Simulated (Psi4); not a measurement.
**PH (SMILES [PH]) at U-revPBE/cc-pVTZ**

Aim: the vertical ionisation energy of PH at U-revPBE/cc-pVTZ, from 2 runs. 

The results are computed with Psi4 1.11.

2 further runs of the same task are left out: 1 that didn't finish, 1 set aside as unsound or not needed.

**Experimental background.**

The values here are for the free PH radical in the gas phase and its deuterated form PD, all taken from reference works. For the X ³Σ⁻ ground state, an equilibrium P–H bond length of 1.422 Å is tabulated [2]. Rotational analysis of the emission bands of ³¹P²H gives r₀ = 1.429 Å in the same state and 1.461 Å in the excited A ³Π state [3], so the bond lengthens by 0.032 Å on excitation. The r₀ values are effective lengths for the lowest vibrational level and include zero-point motion, which makes them longer than the equilibrium length by roughly 0.01 Å.

The rotational constants B₀, from the electronic emission spectrum, are 8.412 cm⁻¹ (X ³Σ⁻) and 8.025 cm⁻¹ (A ³Π) for ³¹P¹H, and 4.363 and 4.175 cm⁻¹ for the same two states of ³¹P²H [3]. Deuteration nearly halves B₀ because it almost doubles the reduced mass, while the drop from X to A in both isotopologues reflects the longer bond of the excited state. These constants also refer to the lowest vibrational level, and so lie slightly below the equilibrium constants.

The harmonic frequency ωₑ of the ground state is tabulated as 2380 cm⁻¹ [2], but this is an old value, and later measurements give about 2365 cm⁻¹. The electron affinity of the neutral radical is 1.03 eV [1].

Sources

[1] a printed reference work, on molecular dipole moments, polarizabilities and electron affinities
[2] a printed reference work, on ab initio calculations of small molecule properties
[3] a printed reference work, on spectroscopic constants of diatomic molecules

This is context; the session makes no direct comparison.

### Step 1. Starting point

PH: 2 atoms, total charge 0, spin state triplet. SMILES: `[PH]`. Geometry: relaxed at PBE0-D4/def2-TZVP.

Bond lengths: P1–H2 1.428 Å.

### Step 2. A single-point energy at U-revPBE/cc-pVTZ

calc.in reads:

```
memory 1600 MB

molecule {
  0 3
  P      0.000000     0.000000    -0.014610
  H      0.000000     0.000000     1.413680
  symmetry c1
  no_reorient
  no_com
}

set globals {
  reference            uks
  puream               true
  e_convergence        1e-09
  d_convergence        1e-08
  scf_type             pk
  dft_radial_points    99
  dft_spherical_points 590
  maxiter              100
}

result = energy("revpbe/cc-pVTZ")
```

Run with:

```bash
$ psi4 -n 1 calc.in calc.out
```

calc.out:

```text
[...]
  Running in c1 symmetry.
[...]
  Nuclear repulsion =    5.557455530774563
[...]
  Multiplicity = 3
[...]
  Nalpha       = 9
  Nbeta        = 7
[...]
    Number of basis functions: 48
[...]
   @UKS iter   1:  -341.79437205161486   -2.75415e-01   5.65709e-03 DIIS/ADIIS
[...]
   @UKS iter  10:  -341.82632718885577   -1.76215e-12   3.82492e-09 DIIS
[...]
   @S^2 Observed:                2.007447940E+00
[...]
    Orbital Energies [Eh]
    ---------------------
    Alpha Occupied:
       1A    -76.376320     2A     -6.341053     3A     -4.555908
       4A     -4.555908     5A     -4.548701     6A     -0.563209
       7A     -0.310577     8A     -0.224698     9A     -0.224698
    Alpha Virtual:
      10A      0.003278    11A      0.142096    12A      0.212207
      13A      0.212207    14A      0.217660    15A      0.217660
      16A      0.239917    17A      0.239917    18A      0.242847
      19A      0.354948    20A      0.507623    21A      0.757826
      22A      0.757826    23A      1.015520    24A      1.166287
      25A      1.166287    26A      1.169144    27A      1.169144
[...]
  @UKS Final Energy:  -341.82632718885577
   => Energetics <=
    Nuclear Repulsion Energy =              5.5574555307745630
    One-Electron Energy =                -483.2030086286296182
    Two-Electron Energy =                 159.2935773664824524
    DFT Exchange-Correlation Energy =     -23.4743514574831664
    Empirical Dispersion Energy =           0.0000000000000000
    VV10 Nonlocal Energy =                  0.0000000000000000
    Total Energy =                       -341.8263271888557711
[...]
 Multipole Moments:
 ------------------------------------------------------------------------------------
     Multipole            Electronic (a.u.)      Nuclear  (a.u.)        Total (a.u.)
 ------------------------------------------------------------------------------------
 L = 1.  Multiply by 2.5417464519 to convert [e a0] to [Debye]
 Dipole X            :          0.0000000            0.0000000            0.0000000
 Dipole Y            :          0.0000000            0.0000000            0.0000000
 Dipole Z            :         -2.0714570            2.2573345            0.1858775
 Magnitude           :                                                    0.1858775
[...]
```

Wall time 5.1 s (1 thread of Intel Xeon Platinum 8488C (Sapphire Rapids), shared host); peak memory 0.56 GiB.

### Step 3. The doublet cation

hp.py reads:

```python
import psi4

psi4.set_memory(1600000000)
psi4.set_num_threads(1)
psi4.set_output_file('run.log', False)

molecule = psi4.geometry("""
1 2
P      0.000000     0.000000    -0.014610
H      0.000000     0.000000     1.413680
units angstrom
symmetry c1
""")

options = {'basis': 'cc-pVTZ', 'reference': 'uks', 'puream': True, 'e_convergence': 1e-09, 'd_convergence': 1e-08, 'scf_type': 'pk', 'dft_radial_points': 99, 'dft_spherical_points': 590, 'maxiter': 100}
psi4.set_options(options)

e, wfn = psi4.energy("revpbe", molecule=molecule, return_wfn=True)
psi4.oeprop(wfn, "LOWDIN_CHARGES", "DIPOLE", "WIBERG_LOWDIN_INDICES", title="REVPBE")
print('E =', round(e, 9))
```

Run with:

```bash
$ python hp.py
```

run.log:

```text
[...]
  Running in c1 symmetry.
[...]
  Nuclear repulsion =    5.557455530774563
[...]
  Multiplicity = 2
[...]
  Nalpha       = 8
  Nbeta        = 7
[...]
    Number of basis functions: 48
[...]
   @UKS iter   1:  -341.43937272482890    7.95845e-02   3.60566e-03 ADIIS/DIIS
[...]
   @UKS iter   9:  -341.45107273010939   -2.84217e-11   9.82128e-09 DIIS
[...]
   @S^2 Observed:                7.550564872E-01
[...]
    Orbital Energies [Eh]
    ---------------------
    Alpha Occupied:
       1A    -76.774150     2A     -6.730183     3A     -4.952698
       4A     -4.942245     5A     -4.933609     6A     -0.888680
       7A     -0.620759     8A     -0.537702
    Alpha Virtual:
       9A     -0.522882    10A     -0.267736    11A     -0.102132
      12A     -0.082136    13A     -0.075150    14A     -0.072780
      15A     -0.062625    16A     -0.007598    17A     -0.007535
      18A     -0.005425    19A      0.122213    20A      0.231844
      21A      0.485485    22A      0.487471    23A      0.741203
      24A      0.846478    25A      0.849024    26A      0.853957
[...]
  @UKS Final Energy:  -341.45107273010939
   => Energetics <=
    Nuclear Repulsion Energy =              5.5574555307745630
    One-Electron Energy =                -477.3372145060814660
    Two-Electron Energy =                 153.5037290680545823
    DFT Exchange-Correlation Energy =     -23.1750428228570584
    Empirical Dispersion Energy =           0.0000000000000000
    VV10 Nonlocal Energy =                  0.0000000000000000
    Total Energy =                       -341.4510727301093880
[...]
 Multipole Moments:
 ------------------------------------------------------------------------------------
     Multipole            Electronic (a.u.)      Nuclear  (a.u.)        Total (a.u.)
 ------------------------------------------------------------------------------------
 L = 1.  Multiply by 2.5417464519 to convert [e a0] to [Debye]
 Dipole X            :          0.0000000            0.0000000            0.0000000
 Dipole Y            :         -0.0000000            0.0000000           -0.0000000
 Dipole Z            :         -0.9875070            1.3381952            0.3506883
 Magnitude           :                                                    0.3506883
[...]
```

Standard output:

```text
E = -341.45107273
```

It took 5.1 s on 1 thread of Intel Xeon Platinum 8488C (Sapphire Rapids), shared host; peak memory 0.56 GiB.

### Step 4. What came out

At U-revPBE/cc-pVTZ:

```
                                          quantity          value
                          triplet PH: total energy  -341.82633 Eh
                         triplet PH: dipole moment         0.47 D
    triplet PH: HOMO energy (highest over α and β)       -6.11 eV
     triplet PH: LUMO energy (lowest over α and β)       -3.79 eV
                                  triplet PH: ⟨S²⟩          2.007
                      doublet cation: total energy  -341.45107 Eh
doublet cation: HOMO energy (highest over α and β)      -14.63 eV
 doublet cation: LUMO energy (lowest over α and β)      -14.23 eV
                              doublet cation: ⟨S²⟩          0.755
vertical ionisation energy (to the doublet cation)      10.211 eV
```

What this shows: Removing an electron at fixed nuclei costs 10.21 eV (985 kJ/mol).
